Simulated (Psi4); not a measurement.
# SiF2 (SMILES F[Si]F): DLPNO-MP2/def2-TZVPP (ZORA, density fitting, density fitting for correlation, pno convergence normal)

Wanted: a single-point energy of SiF2. 

The calculation is run with Psi4 1.11.

1 further run of the same task is left out (set aside as unsound or not needed).

**Experimental background.**

The species is the free difluorosilylene molecule, with a singlet ground state, X ¹A₁. All values are taken from reference works.

Geometry offers the most direct comparison. Microwave spectroscopy gives an equilibrium Si–F distance of 1.590 Å and an equilibrium F–Si–F angle of 100.8° [5], which correspond to the minimum of a calculated potential surface. The effective r₀ angle is 101.0° [4]. The rotational constants A₀ = 1.021, B₀ = 0.294 and C₀ = 0.228 cm⁻¹ [4] belong to the ground vibrational level, so constants computed from a static geometry differ from them by vibrational averaging.

For the gas, the symmetric stretch is given as 853 cm⁻¹ and the bend as 344 cm⁻¹ [3]. A second compilation puts the bend at 345 cm⁻¹, listed with matrix data but possibly from gas-phase work, and the symmetric and antisymmetric stretches of the matrix-isolated molecule at 851.5 and 864.6 cm⁻¹ [2]. These are observed fundamentals. Harmonic frequencies should lie above them, by roughly 10 cm⁻¹ for the stretches and less for the bend. The matrix values also contain a shift due to the host, which a calculation on the free molecule leaves out.

The electric dipole moment of the singlet is 1.23 ± 0.02 D [1].

Two excited states have r₀ structures from electronic spectroscopy. The triplet ³B₁ has a bond length of 1.586 Å and an angle of 113.1°, and the singlet ¹B₁ has 1.601 Å and 115.9° [3]. The origin T₀₀ of the triplet lies 26319.478 cm⁻¹ above the ground state [3]. It connects the lowest vibrational levels of the two states, so its counterpart is the adiabatic energy difference corrected for the change in zero-point energy, not the vertical excitation energy. The singlet A ¹B₁ is excited from the ground state at 225 nm in laser-induced fluorescence on fluorine-containing plasmas [6]. That wavelength marks a vibronic transition and is likewise no measure of the vertical energy.

The enthalpy of formation is much less settled. The values for the gas are −638 ± 6 kJ/mol at 298 K [9], −619 ± 17 kJ/mol from tensimetric work [7], −587.85 kJ/mol [8] and −582 kJ/mol from transpiration measurements [7]. The first two agree within their uncertainties. The last two are older values and carry less weight. With 56 kJ/mol between the extremes, the set can expose a gross error in a computed enthalpy but cannot rank good methods.

The first ionisation energy of 11.29 ± 0.1 eV, from retarding-potential-difference electron impact [10], is an old threshold. Later values are lower, near 10.8 eV, and it is a poor target for calculation.

Sources

[1] a printed reference work, on gas-phase electric dipole moments of inorganic molecules
[2] a printed reference work, on vibrational frequencies of triatomic metal halides
[3] a printed reference work, on spectroscopy of triatomic heavy carbene analogs
[4] a printed reference work, on rotational constants and geometry of small molecules
[5] a printed reference work, on gas-phase molecular structures of inorganic molecules
[6] a printed reference work, on laser-induced fluorescence detection of plasma species
[7] a printed reference work, on structures and heats of formation of silylenes
[8] a printed reference work, on thermochemical and exergy tables of inorganic chemicals
[9] a printed reference work, on enthalpies of formation of free radicals
[10] a printed reference work, on ionization and appearance potentials of silicon compounds

This is context; the session makes no direct comparison.

### 1 The molecule

The species is SiF2 (3 atoms), meant as a singlet with charge 0. As SMILES, `F[Si]F`. Geometry: relaxed at PBE0-D4/def2-TZVP.

Bond lengths: F1–Si2 1.602 Å, Si2–F3 1.602 Å. Angles: F1–Si2–F3 100.6°.

### 2 The energy at DLPNO-MP2/def2-TZVPP (ZORA, density fitting, density fitting for correlation, pno convergence normal)

Input file job.in:

```
memory 1600 MB

molecule system {
  F
  Si 1 R2
  F 2 R3 1 A3

  R2 = 1.601509
  R3 = 1.601517
  A3 = 100.60967
  symmetry c1
}

set globals {
  basis           def2-TZVPP
  reference       rhf
  freeze_core     true
  pno_convergence normal
  scf_type        df
  relativistic    zora
}

E, wfn = energy("dlpno-mp2", return_wfn=True)
print_variables()
```

Run with:

```sh
$ psi4 job.in job.out -n 1
```

job.out:

```text
[...]
  Running in c1 symmetry.
[...]
  Nuclear repulsion =  100.658423604419227
[...]
  Multiplicity = 1
[...]
  Nalpha       = 16
  Nbeta        = 16
[...]
    Number of basis functions: 104
[...]
   @DF-RHF iter   1:  -489.12919362473309   -9.09779e-01   4.28712e-03 ADIIS/DIIS
[...]
    Orbital Energies [Eh]
    ---------------------
    Doubly Occupied:
       1A    -69.217336     2A    -26.351533     3A    -26.351522
       4A     -6.231565     5A     -4.309525     6A     -4.308712
       7A     -4.308113     8A     -1.617262     9A     -1.594936
      10A     -0.794975    11A     -0.724266    12A     -0.699750
      13A     -0.686306    14A     -0.657486    15A     -0.645312
      16A     -0.406014
[...]
  @DF-RHF Final Energy:  -489.19071524111342
   => Energetics <=
    Nuclear Repulsion Energy =            100.6584236044192266
    One-Electron Energy =                -881.8890542577175893
    Two-Electron Energy =                 292.0399154121849392
    Total Energy =                       -489.1907152411134234
[...]
 Multipole Moments:
 ------------------------------------------------------------------------------------
     Multipole            Electronic (a.u.)      Nuclear  (a.u.)        Total (a.u.)
 ------------------------------------------------------------------------------------
 L = 1.  Multiply by 2.5417464519 to convert [e a0] to [Debye]
 Dipole X            :          0.2675859           -0.6396012           -0.3720154
 Dipole Y            :          0.2221332           -0.5309127           -0.3087795
 Dipole Z            :         -0.0000000            0.0000000           -0.0000000
 Magnitude           :                                                    0.4834669
[...]
  @LMP2 iter   5:  -0.597472580829 -3.736e-08  4.533e-07
[...]
```

Run time: 12 s. Hardware: 1 thread of Intel Xeon at 2.60GHz (Ice Lake), shared host; peak memory 0.29 GiB.

### 3 Summary of results

Level: DLPNO-MP2/def2-TZVPP (ZORA, density fitting, density fitting for correlation, pno convergence normal), 7 core orbitals frozen.

| quantity | value |
| --- | --- |
| total energy | -489.78823 Eh |
| HOMO energy (Hartree–Fock orbitals) | -11.05 eV |
| LUMO energy (Hartree–Fock orbitals) | 0.97 eV |
| HOMO–LUMO gap (Hartree–Fock orbitals) | 12.02 eV |
| correlation energy (7 core orbitals frozen) | -597.5 mEh |
